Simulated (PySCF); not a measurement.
# One shape, several levels: C2H6Hg (dimethylmercury)

Wanted: a comparison of 3 runs (B2PLYP/def2-SVP, wB97M-V/def2-SVP, SCS-MP2/def2-SVP) of C2H6Hg (dimethylmercury). 

Program for the calculation: PySCF 2.14.0.

3 further runs of the same task are left out: 3 set aside as unsound or not needed.

**What is known from experiment.**

Dimethylmercury, $\mathrm{Hg(CH_3)_2}$: measured structure and vibrations of the free molecule

Dimethylmercury in the gas phase has a linear C–Hg–C skeleton, with a single covalent bond from mercury to each methyl carbon. Reference works give the length of this bond as $2.083$ Å [1] and as $r_0 = 2.094 \pm 0.005$ Å, the latter from pure rotational Raman spectra, deuterated species included, in work of 1960 [2]. The two differ by $0.011$ Å; the second is an effective length for the ground vibrational state, not an equilibrium length. The compiled rotational constant $B_0$, for end-over-end rotation, is $0.1162\ \mathrm{cm^{-1}}$ [3].

The vibrational frequencies, also compiled, come from infrared and Raman spectroscopy [3]. The two Hg–C bonds stretch in phase at $515\ \mathrm{cm^{-1}}$ ($\nu_3$) and out of phase at $550\ \mathrm{cm^{-1}}$ ($\nu_7$, $a_2''$) [3]. This gap of about 7% is close to what the masses alone would give for two nearly independent bonds sharing a heavy central atom.

Within the methyl groups, the symmetric deformations lie at $1182$ ($\nu_2$) and $1205\ \mathrm{cm^{-1}}$ ($\nu_6$), and a degenerate deformation at $1475\ \mathrm{cm^{-1}}$ ($\nu_9$, $e'$) [3]. The C–H stretches are at $2910$ ($\nu_1$), $2924$ ($\nu_5$) and $2980\ \mathrm{cm^{-1}}$ ($\nu_8$, $e'$) [3]. Anharmonicity places these stretches roughly 4% below their harmonic counterparts, far more than the spacing between $\nu_1$ and $\nu_5$.

The symmetry labels are those of an eclipsed $D_{3h}$ frame and do not by themselves establish the methyl conformation. As compiled data, these values suit checks of assignment and overall size, not fine tests of a method.

Sources

[1] a printed reference work, on bond lengths and angles of gas-phase molecules
[2] a printed reference work, on gas-phase molecular structures of small organic molecules
[3] a printed reference work, on molecular constants of polyatomic molecules in electronic states

The runs below aren't set against these values.

### 1 The structure to begin with

C2H6Hg has 9 atoms, charge 0, and is taken as a singlet. As SMILES, `[CH3][Hg][CH3]`. The shape is that of a PBE0-D4/def2-TZVP optimisation.

Bond lengths: C1–Hg2 2.095 Å, Hg2–C3 2.095 Å, C1–H4 1.092 Å, C1–H5 1.092 Å, C1–H6 1.092 Å, C3–H7 1.092 Å, C3–H8 1.092 Å, C3–H9 1.092 Å. Some angles: C1–Hg2–C3 180.0°, Hg2–C1–H4 110.5°, Hg2–C1–H5 110.5°, Hg2–C1–H6 110.5°, Hg2–C3–H7 110.5°, Hg2–C3–H8 110.5°, Hg2–C3–H9 110.5°, H4–C1–H5 108.4°, H4–C1–H6 108.4°, H5–C1–H6 108.4°.

### 2 The energy at B2PLYP/def2-SVP (core potential) (run 1)

calc.py

```python
from pyscf import gto, dft, mp

mol = gto.M(
    atom='''
C     -1.045830     1.414420    -1.138450
Hg     0.000010     0.000010     0.000000
C      1.045840    -1.414420     1.138460
H     -1.947040     0.970830    -1.566580
H     -0.422980     1.785030    -1.955110
H     -1.340990     2.263000    -0.517950
H      0.592440    -2.402090     1.032790
H      2.085790    -1.476060     0.811450
H      1.032770    -1.140720     2.195410
''',
    basis='def2-svp',
    max_memory=1860,
    verbose=4,
    ecp={'Hg': 'def2-svp'},
)

mf = dft.RKS(mol, xc='0.53*HF + 0.47*B88, 0.73*LYP')
mf.conv_tol = 1e-10
mf.grids.level = 5
mf.kernel()
if not mf.converged:
    mf = mf.newton().run(mf.mo_coeff, mf.mo_occ)

pt = mp.MP2(mf, frozen=2).run()
e_tot = mf.e_tot + 0.27 * pt.e_corr
print('PT2 part  %.8f' % (0.27 * pt.e_corr))
print('Final energy', e_tot)
```

The run is started by

```
$ OMP_NUM_THREADS=1 python calc.py
```

The program printed:

```text
PySCF version 2.14.0

[... 79 lines left out ...]
converged SCF energy = -232.675956945265
[... 1 line left out ...]
******** <class 'pyscf.mp.mp2.RMP2'> ********
nocc = 17, nmo = 88
frozen orbitals 2
E(RMP2) = -233.504892857119  E_corr = -0.828935911853613
E(SCS-RMP2) = -233.459345267862  E_corr = -0.783388322597306
E_corr(same-spin) = -0.243847813415804
E_corr(oppo-spin) = -0.585088098437809
PT2 part  -0.22381270
Final energy -232.89976964146553
```

Run time: 16 s. Hardware: 1 thread of Arm Neoverse V2, shared host; peak memory 0.45 GiB.

### 3 The energy at wB97M-V/def2-SVP (core potential) (run 2)

start.xyz

```xyz
9

C     -1.045830     1.414420    -1.138450
Hg     0.000010     0.000010     0.000000
C      1.045840    -1.414420     1.138460
H     -1.947040     0.970830    -1.566580
H     -0.422980     1.785030    -1.955110
H     -1.340990     2.263000    -0.517950
H      0.592440    -2.402090     1.032790
H      2.085790    -1.476060     0.811450
H      1.032770    -1.140720     2.195410
```

job.py

```python
from pyscf import gto, dft

molecule = gto.M(
    atom='start.xyz',
    verbose=3,
    ecp={'Hg': 'def2-svp'},
    basis='def2-svp',
    charge=0,
    max_memory=1860,
    spin=0,
)

ks = dft.RKS(molecule, xc='wb97m-v')
ks.grids.level = 5
ks.conv_tol = 1e-10
ks.nlcgrids.level = 1
ks.kernel()
if not ks.converged:
    ks = ks.newton().run(ks.mo_coeff, ks.mo_occ)

e_final = ks.e_tot
print(f'total energy: {e_final:.8f} hartree')
```

The run is started by

```
$ OMP_NUM_THREADS=1 python job.py
```

The program printed:

```text
converged SCF energy = -233.070847290765
total energy: -233.07084729 hartree
```

Run time: 77 s. Hardware: 1 thread of Arm Neoverse V2, shared host; peak memory 0.5 GiB.

### 4 A single-point energy at SCS-MP2/def2-SVP (core potential) (run 3)

run.py

```python
from pyscf import gto, mp

molecule = gto.M(
    atom=[
    ('C', (-1.045830, 1.414420, -1.138450)),
    ('Hg', (0.000010, 0.000010, 0.000000)),
    ('C', (1.045840, -1.414420, 1.138460)),
    ('H', (-1.947040, 0.970830, -1.566580)),
    ('H', (-0.422980, 1.785030, -1.955110)),
    ('H', (-1.340990, 2.263000, -0.517950)),
    ('H', (0.592440, -2.402090, 1.032790)),
    ('H', (2.085790, -1.476060, 0.811450)),
    ('H', (1.032770, -1.140720, 2.195410)),
],
    basis='def2-svp',
    max_memory=1860,
    verbose=3,
    ecp={'Hg': 'def2-svp'},
    spin=0,
)

mf = molecule.RHF()
mf.conv_tol = 1e-10
mf.kernel()
if not mf.converged:
    mf = mf.newton().run(mf.mo_coeff, mf.mo_occ)

pt = mp.MP2(mf, frozen=2).run()
e_tot = mf.e_tot + 1.2 * pt.e_corr_os + pt.e_corr_ss / 3
print('Final energy', e_tot)
```

The run is started by

```
$ OMP_NUM_THREADS=1 python run.py
```

The program printed:

```text
converged SCF energy = -231.647614197921
E(RMP2) = -232.338897651783  E_corr = -0.691283453861911
E(SCS-RMP2) = -232.300454301041  E_corr = -0.65284010312033
Final energy -232.30045430104096
```

It took 1.8 s on 1 thread of Arm Neoverse V2, shared host; peak memory 0.23 GiB.

### 5 All runs side by side

```
run                              level  frozen core orbitals  nlc grid  energy (Eh)  dipole moment (D) of the reference  HOMO energy (eV)  LUMO energy (eV)  wall time
  1   B2PLYP/def2-SVP (core potential)                     2         –  -232.899770                                0.00             -7.85              1.09       16 s
  2  wB97M-V/def2-SVP (core potential)                     –         1  -233.070847                                0.00             -9.09              1.73       77 s
  3  SCS-MP2/def2-SVP (core potential)                     2         –  -232.300454                                0.00             -9.44              2.72      1.8 s
```

### 6 What came out

```
                                          quantity          value
                               run 3: total energy  -232.30045 Eh
       run 3: dipole moment (Hartree–Fock density)         0.00 D
        run 3: HOMO energy (Hartree–Fock orbitals)       -9.44 eV
        run 3: LUMO energy (Hartree–Fock orbitals)        2.72 eV
      run 3: HOMO–LUMO gap (Hartree–Fock orbitals)       12.17 eV
run 3: correlation energy (2 core orbitals frozen)     -652.8 mEh
```

Totals of different functionals can't be ranked against each other. All runs together took 95 s, the longest 77 s.
